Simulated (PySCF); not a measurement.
**AsH3 (SMILES [H][As]([H])[H]): levels of theory compared**

Wanted: a comparison of 6 runs (B2PLYP/SBKJC, BCCD(T)/SBKJC, CCSDT(Q)/SBKJC, NEVPT2(2,2)/SBKJC, NEVPT2(8,7)/SBKJC, QCISD(T)/SBKJC) of AsH3. Input form: a Python script.

The calculation is run with PySCF 2.14.0.

**Experimental background.**

The values below, all compiled in reference works, refer to gaseous AsH₃ unless AsD₃ is named. The equilibrium As–H distance from microwave and infrared spectroscopy is 1.511 Å, with an equilibrium H–As–H angle of 92.1° [7]; this geometry is the direct counterpart of an optimised structure. Other compiled distances are 152 pm [6] and 1.5192 ± 0.002 Å, the latter being the lower end of a reported range [5]. Other values for the angle are 91.8° [8] and 91.6° [9]. A rotational constant of 3.723 cm⁻¹ is also listed [15], but it is an old value and lies below the usual B₀, near 3.75 cm⁻¹. The dipole moment is given as 0.22 D [13], which agrees with the usual value, and as 0.20 D [14], which is slightly low. The ⁷⁵As quadrupole coupling constant e²Qq is −160.1 ± 0.4 MHz in AsH₃ and −165.9 ± 0.4 MHz in AsD₃ [13]. Both are old values, and later work on AsH₃ gives a magnitude larger by roughly 2 to 3 MHz, well outside the quoted uncertainty.

The fundamentals of AsH₃ are listed as ν₁ = 2116, ν₂ = 905, ν₃ = 2123 and ν₄ = 1003 cm⁻¹ [13]. A second set, from infrared and Raman spectra of the gas, has ν₁ = 2122, ν₂ = 906 and ν₄ = 1005 cm⁻¹ [12]. For ν₁ the lower value is the closer to modern work, while both values of ν₄ are a few cm⁻¹ too high. For AsD₃ the fundamentals are ν₁ = 1523, ν₂ = 660, ν₃ = 1529 and ν₄ = 714 cm⁻¹ [13]. Anharmonicity matters most for the stretches: harmonic frequencies should lie above the observed ones by roughly 90 cm⁻¹ in AsH₃ and by about half as much in AsD₃. Ultraviolet photoelectron spectroscopy gives two sets of energies for ionisation from the 2a₁ orbital, which leaves the ion in its ²A₁ state. The adiabatic values are 9.89 ± 0.01 and 10.06 ± 0.03 eV, and the vertical ones 10.51 ± 0.01 and 10.58 ± 0.02 eV [11]. The adiabatic pair thus differs by 0.17 eV, far more than the stated uncertainties. For the ²E ion state the adiabatic and vertical energies are 11.9 ± 0.1 and 12.9 ± 0.1 eV [11]. The ultraviolet absorption of the neutral molecule has a maximum at 183 nm [10]. The enthalpy of formation from the elements at 298 K is 15.88 kcal/mol [1], also given as 15.9 kcal/mol [2]; at 0 K it is 17.70 kcal/mol [3]. The standard molar entropy at 298.15 K is 222.78 J/(mol K) [4]. The dissociation energy of the H₂As–H bond is listed as 319.2 kJ/mol [10], which is best read as a bond enthalpy near room temperature. A static well depth would be higher by roughly 20 kJ/mol, mainly because zero-point energy is lost when the bond breaks.

Sources

[1] a printed reference work, on standard thermochemical properties of inorganic compounds
[2] a printed reference work, on standard thermodynamic properties of elements and inorganic compounds
[3] a printed reference work, on standard thermochemical data for arsenic and barium compounds
[4] a printed reference work, on thermodynamic functions of common elements and compounds
[5] a printed reference work, on bonding and structure of organoarsenic and organoantimony compounds
[6] a printed reference work, on bonding and hybridisation in main-group hydrides
[7] a printed reference work, on gas-phase structures of small inorganic molecules
[8] a printed reference work, on bond lengths and angles of gas-phase molecules
[9] a printed reference work, on XH stretching frequencies of simple hydrides
[10] a printed reference work, on structure and properties of AH3 type molecules
[11] a printed reference work, on ultraviolet photoelectron ionization energies of small molecules
[12] a printed reference work, on spectroscopy and analysis of organoarsenic and related compounds
[13] a printed reference work, on properties of arsenic, antimony and bismuth trihydrides
[14] a printed reference work, on dipole moments and liquid properties of inorganic substances
[15] a printed reference work, on rotational constants and geometries of four-atomic molecules

The runs below aren't set against these values.

**1. The molecule**

AsH3: 4 atoms, total charge 0, spin state singlet. SMILES: `[H][As]([H])[H]`. Geometry: a GFN2-xTB relaxation, a rough one for these elements and not checked as a minimum.

Bond lengths: As1–H2 1.496 Å, As1–H3 1.496 Å, As1–H4 1.496 Å. Angles: H2–As1–H3 89.4°, H2–As1–H4 89.3°, H3–As1–H4 89.1°.

**2. The energy at B2PLYP/SBKJC (core potential) (run 1)**

Contents of calc.py:

```python
from pyscf import gto, dft, mp

mol = gto.M(
    atom='''
As  -0.004370   0.005540   0.655970
H    1.216520  -0.029700  -0.207950
H   -0.582780   1.061080  -0.232340
H   -0.629370  -1.036930  -0.215680
''',
    charge=0,
    max_memory=1860,
    verbose=3,
    basis='sbkjc',
    spin=0,
    ecp={'As': 'sbkjc'},
)

mf = dft.RKS(mol, xc='0.53*HF + 0.47*B88, 0.73*LYP')
mf.grids.level = 5
mf.conv_tol = 1e-10
mf.kernel()
if not mf.converged:
    mf = mf.newton().run(mf.mo_coeff, mf.mo_occ)

pt = mp.MP2(mf).run()
etot = mf.e_tot + 0.27 * pt.e_corr
print('PT2 part  %.8f' % (0.27 * pt.e_corr))
print('E(%s) = %.9f' % ('B2PLYP', etot))
```

Launch:

```bash
$ OMP_NUM_THREADS=1 python calc.py
```

Standard output:

```text
converged SCF energy = -7.86900118770317
E(RMP2) = -7.93764986314017  E_corr = -0.068648675436996
E(SCS-RMP2) = -7.94790886368219  E_corr = -0.07890767597902
PT2 part  -0.01853514
E(B2PLYP) = -7.887536330
```

Run time: 1.6 s. Hardware: 1 thread of Intel Xeon Platinum 8375C at 2.90GHz (Ice Lake), shared host; peak memory 0.17 GiB.

**3. A single-point energy at BCCD(T)/SBKJC (core potential) (run 2)**

Contents of job.py:

```python
from pyscf import gto, cc
from pyscf.cc.bccd import bccd_kernel_

mol = gto.M(
    atom='''
As    -0.008258     0.010469     1.239604
H      2.298890    -0.056125    -0.392969
H     -1.101295     2.005151    -0.439059
H     -1.189337    -1.959514    -0.407576
''',
    basis='sbkjc',
    verbose=3,
    max_memory=1860,
    ecp={'As': 'sbkjc'},
    unit='bohr',
    charge=0,
)

myscf = mol.RHF()
myscf.conv_tol = 1e-10
myscf.kernel()
if not myscf.converged:
    myscf = myscf.newton().run(myscf.mo_coeff, myscf.mo_occ)

mycc = cc.CCSD(myscf).run()
mycc = bccd_kernel_(mycc, diis=True)
e_t = mycc.ccsd_t()
e_final = mycc.e_tot + e_t
print('E(%s) = %.9f' % ('BCCD(T)', e_final))
```

Launch:

```bash
$ OMP_NUM_THREADS=1 python job.py
```

Standard output:

```text
converged SCF energy = -7.72538227944276
E(CCSD) = -7.800628299076357  E_corr = -0.07524601963360068
BCCD loop starts.

******** <class 'pyscf.cc.ccsd.CCSD'> ********
CC2 = 0
CCSD nocc = 4, nmo = 14
max_cycle = 50
direct = 0
conv_tol = 1e-07
conv_tol_normt = 1e-05
diis_space = 6
diis_start_cycle = 0
diis_start_energy_diff = 1e+09
Init E_corr(CCSD) = -0.0752346390222822
cycle = 1  E_corr(CCSD) = -0.0764063931142473  dE = -0.00117175409  norm(t1,t2) = 0.0171867
cycle = 2  E_corr(CCSD) = -0.0762470334324857  dE = 0.000159359682  norm(t1,t2) = 0.00420806
cycle = 3  E_corr(CCSD) = -0.0760898750777033  dE = 0.000157158355  norm(t1,t2) = 0.00168762
cycle = 4  E_corr(CCSD) = -0.076043565541002  dE = 4.63095367e-05  norm(t1,t2) = 0.000319252
cycle = 5  E_corr(CCSD) = -0.0760406914373778  dE = 2.87410362e-06  norm(t1,t2) = 6.18783e-05
cycle = 6  E_corr(CCSD) = -0.0760403540599864  dE = 3.37377391e-07  norm(t1,t2) = 1.61644e-05
cycle = 7  E_corr(CCSD) = -0.0760402428063219  dE = 1.11253665e-07  norm(t1,t2) = 2.68298e-06
cycle = 8  E_corr(CCSD) = -0.0760402495536438  dE = -6.74732188e-09  norm(t1,t2) = 3.89821e-07
CCSD converged
E(CCSD) = -7.800622812060632  E_corr = -0.07604024955364377
BCC iter:    0  E:      -7.800622812061  dE:    5.487e-06  |t1|:    2.505e-04

******** <class 'pyscf.cc.ccsd.CCSD'> ********
CC2 = 0
CCSD nocc = 4, nmo = 14
max_cycle = 50
direct = 0
conv_tol = 1e-07
conv_tol_normt = 1e-05
diis_space = 6
diis_start_cycle = 0
diis_start_energy_diff = 1e+09
Init E_corr(CCSD) = -0.0760372121267211
cycle = 1  E_corr(CCSD) = -0.0760331022974024  dE = 4.10982932e-06  norm(t1,t2) = 0.000216727
cycle = 2  E_corr(CCSD) = -0.0760335200838507  dE = -4.17786448e-07  norm(t1,t2) = 3.62855e-05
cycle = 3  E_corr(CCSD) = -0.076034168778898  dE = -6.48695047e-07  norm(t1,t2) = 1.19858e-05
cycle = 4  E_corr(CCSD) = -0.0760343160144459  dE = -1.47235548e-07  norm(t1,t2) = 2.26676e-06
cycle = 5  E_corr(CCSD) = -0.0760343416715136  dE = -2.56570677e-08  norm(t1,t2) = 4.20166e-07
CCSD converged
E(CCSD) = -7.800623022129412  E_corr = -0.07603434167151364
BCC iter:    1  E:      -7.800623022129  dE:   -2.101e-07  |t1|:    1.566e-05

******** <class 'pyscf.cc.ccsd.CCSD'> ********
CC2 = 0
CCSD nocc = 4, nmo = 14
max_cycle = 50
direct = 0
conv_tol = 1e-07
conv_tol_normt = 1e-05
diis_space = 6
diis_start_cycle = 0
diis_start_energy_diff = 1e+09
Init E_corr(CCSD) = -0.0760344286016836
cycle = 1  E_corr(CCSD) = -0.0760346297830852  dE = -2.01181402e-07  norm(t1,t2) = 1.47846e-05
cycle = 2  E_corr(CCSD) = -0.0760345482358356  dE = 8.15472496e-08  norm(t1,t2) = 2.10674e-06
CCSD converged
E(CCSD) = -7.800623034801738  E_corr = -0.07603454823583557
BCC iter:    2  E:      -7.800623034802  dE:   -1.267e-08  |t1|:    1.306e-06
CCSD(T) correction = -0.00051341014282943
E(BCCD(T)) = -7.801136445
```

It took 1 s on 1 thread of Intel Xeon Platinum 8375C at 2.90GHz (Ice Lake), shared host; peak memory 0.12 GiB.

Runs 3 to 5 aren't shown in full; the table further down has their settings and results.

**4. The energy at QCISD(T)/SBKJC (core potential) (run 6)**

Contents of input.py:

```python
from pyscf import gto, cc

mol = gto.M(
    atom='''
As    -0.008258     0.010469     1.239604
H      2.298890    -0.056125    -0.392969
H     -1.101295     2.005151    -0.439059
H     -1.189337    -1.959514    -0.407576
''',
    unit='bohr',
    verbose=4,
    ecp={'As': 'sbkjc'},
    basis='sbkjc',
    max_memory=1860,
)

mf = mol.RHF()
mf.conv_tol = 1e-10
mf.kernel()
if not mf.converged:
    mf = mf.newton().run(mf.mo_coeff, mf.mo_occ)

mycc = cc.QCISD(mf)
mycc.kernel()
e_t = mycc.qcisd_t()
e_final = mycc.e_tot + e_t
print('Final energy', e_final)
```

Launch:

```bash
$ OMP_NUM_THREADS=1 python input.py
```

Standard output:

```text
PySCF version 2.14.0

[INPUT] num. atoms = 4
[INPUT] num. electrons = 8
[INPUT] charge = 0
[INPUT] spin (= nelec alpha-beta = 2S) = 0
[INPUT] symmetry False subgroup None
[INPUT] Mole.unit = bohr
[INPUT] Symbol           X                Y                Z      unit          X                Y                Z       unit  Magmom
[INPUT]  1 As    -0.004369945408   0.005539956221   0.655970187365 AA   -0.008258000000   0.010469000000   1.239604000000 Bohr   0.0
[INPUT]  2 H      1.216520198412  -0.029700070963  -0.207950239398 AA    2.298890000000  -0.056125000000  -0.392969000000 Bohr   0.0
[INPUT]  3 H     -0.582780216500   1.061080213653  -0.232340017049 AA   -1.101295000000   2.005151000000  -0.439059000000 Bohr   0.0
[INPUT]  4 H     -0.629370036504  -1.036930153279  -0.215679930918 AA   -1.189337000000  -1.959514000000  -0.407576000000 Bohr   0.0

nuclear repulsion = 6.06157043438372
number of shells = 10
number of NR pGTOs = 29
number of NR cGTOs = 14
basis = sbkjc
ecp = {'As': 'sbkjc'}

******** <class 'pyscf.scf.hf.RHF'> ********
method = RHF
initial guess = minao
damping factor = 0
level_shift factor = 0
DIIS = <class 'pyscf.scf.diis.CDIIS'>
diis_start_cycle = 1
diis_space = 8
diis_damp = 0
SCF conv_tol = 1e-10
SCF conv_tol_grad = None
SCF max_cycles = 50
direct_scf = True
direct_scf_tol = 1e-13
Set gradient conv threshold to 1e-05
Initial guess from minao.
init E= -7.0227478155754
  HOMO = -0.234111635370053  LUMO = 0.149319555433511  gap/eV = 10.43369
cycle= 1 E= -7.71841523468177  delta_E= -0.696  |g|= 0.0983  |ddm|= 1.83
  HOMO = -0.391952816841222  LUMO = 0.139445325573293  gap/eV = 14.46008
cycle= 2 E= -7.72501257405797  delta_E= -0.0066  |g|= 0.0206  |ddm|= 0.212
  HOMO = -0.382574722895595  LUMO = 0.148083300813451  gap/eV = 14.43994
cycle= 3 E= -7.72536890938778  delta_E= -0.000356  |g|= 0.00391  |ddm|= 0.0629
  HOMO = -0.384482101396403  LUMO = 0.147521036671723  gap/eV = 14.47654
cycle= 4 E= -7.72538196298183  delta_E= -1.31e-05  |g|= 0.000594  |ddm|= 0.0148
  HOMO = -0.384214938029569  LUMO = 0.147690776286461  gap/eV = 14.47389
cycle= 5 E= -7.72538226809622  delta_E= -3.05e-07  |g|= 0.000108  |ddm|= 0.00204
  HOMO = -0.384246784074296  LUMO = 0.1476904574535  gap/eV = 14.47475
cycle= 6 E= -7.72538227935726  delta_E= -1.13e-08  |g|= 9.84e-06  |ddm|= 0.000408
  HOMO = -0.384246983707745  LUMO = 0.147689962204109  gap/eV = 14.47474
cycle= 7 E= -7.72538227944249  delta_E= -8.52e-11  |g|= 6.15e-07  |ddm|= 4.14e-05
  HOMO = -0.384246914277941  LUMO = 0.147690105076762  gap/eV = 14.47474
Extra cycle  E= -7.72538227944276  delta_E= -2.66e-13  |g|= 1.51e-07  |ddm|= 2.6e-06
converged SCF energy = -7.72538227944276

******** <class 'pyscf.cc.qcisd.QCISD'> ********
QCISD nocc = 4, nmo = 14
max_cycle = 50
direct = 0
conv_tol = 1e-07
conv_tol_normt = 1e-05
diis_space = 6
diis_start_cycle = 0
diis_start_energy_diff = 1e+09
Init t2, MP2 energy = -7.77956392622371  E_corr(MP2) -0.0541816467809515
Init E_corr(QCISD) = -0.0541816467809666
cycle = 1  E_corr(QCISD) = -0.0680353069893729  dE = -0.0138536602  norm(t1,t2) = 0.0408964
cycle = 2  E_corr(QCISD) = -0.0724785527900338  dE = -0.0044432458  norm(t1,t2) = 0.0161788
cycle = 3  E_corr(QCISD) = -0.0752697788540684  dE = -0.00279122606  norm(t1,t2) = 0.00721557
cycle = 4  E_corr(QCISD) = -0.0752499289938552  dE = 1.98498602e-05  norm(t1,t2) = 0.00112638
cycle = 5  E_corr(QCISD) = -0.0752516053161734  dE = -1.67632232e-06  norm(t1,t2) = 0.000162708
cycle = 6  E_corr(QCISD) = -0.0752507352660845  dE = 8.70050089e-07  norm(t1,t2) = 2.74015e-05
cycle = 7  E_corr(QCISD) = -0.0752505560124563  dE = 1.79253628e-07  norm(t1,t2) = 7.11129e-06
cycle = 8  E_corr(QCISD) = -0.0752506790692415  dE = -1.23056785e-07  norm(t1,t2) = 1.46263e-06
cycle = 9  E_corr(QCISD) = -0.0752506897826093  dE = -1.07133678e-08  norm(t1,t2) = 4.70663e-07
QCISD converged
E(QCISD) = -7.800632969225366  E_corr = -0.07525068978260931
QCISD(T) correction = -0.000504221552071524
Final energy -7.801137190777437
```

It took 0.83 s on 1 thread of Intel Xeon Platinum 8375C at 2.90GHz (Ice Lake), shared host; peak memory 0.12 GiB.

**5. The series**

| run | level | integration grid | energy (Eh) | dipole moment (D) of the reference | HOMO energy (eV) | LUMO energy (eV) | wall time |
| --- | --- | --- | --- | --- | --- | --- | --- |
| 1 | B2PLYP/SBKJC (core potential) | 5 | -7.887536 | 1.40 | -8.81 | 2.19 | 1.6 s |
| 2 | BCCD(T)/SBKJC (core potential) | – | -7.801136 | – | – | – | 1 s |
| 3 | CCSDT(Q)/SBKJC (core potential) | – | -7.801310 | 1.26 | -10.46 | 4.02 | 1.1 s |
| 4 | NEVPT2(2,2)/SBKJC (core potential) | – | -7.784088 | 1.26 | -10.46 | 4.02 | 0.93 s |
| 5 | NEVPT2(8,7)/SBKJC (core potential) | – | -7.796597 | 1.26 | -10.46 | 4.02 | 1.3 s |
| 6 | QCISD(T)/SBKJC (core potential) | – | -7.801137 | 1.26 | -10.46 | 4.02 | 0.83 s |

**6. Results**

```
                                    quantity        value
                         run 6: total energy  -7.80114 Eh
 run 6: dipole moment (Hartree–Fock density)       1.26 D
  run 6: HOMO energy (Hartree–Fock orbitals)    -10.46 eV
  run 6: LUMO energy (Hartree–Fock orbitals)      4.02 eV
run 6: HOMO–LUMO gap (Hartree–Fock orbitals)     14.47 eV
                   run 6: correlation energy    -75.8 mEh
                       run 6: (T) correction    -0.50 mEh
                        run 6: T1 diagnostic        0.008
```

All runs together took 6.7 s, the longest 1.6 s.
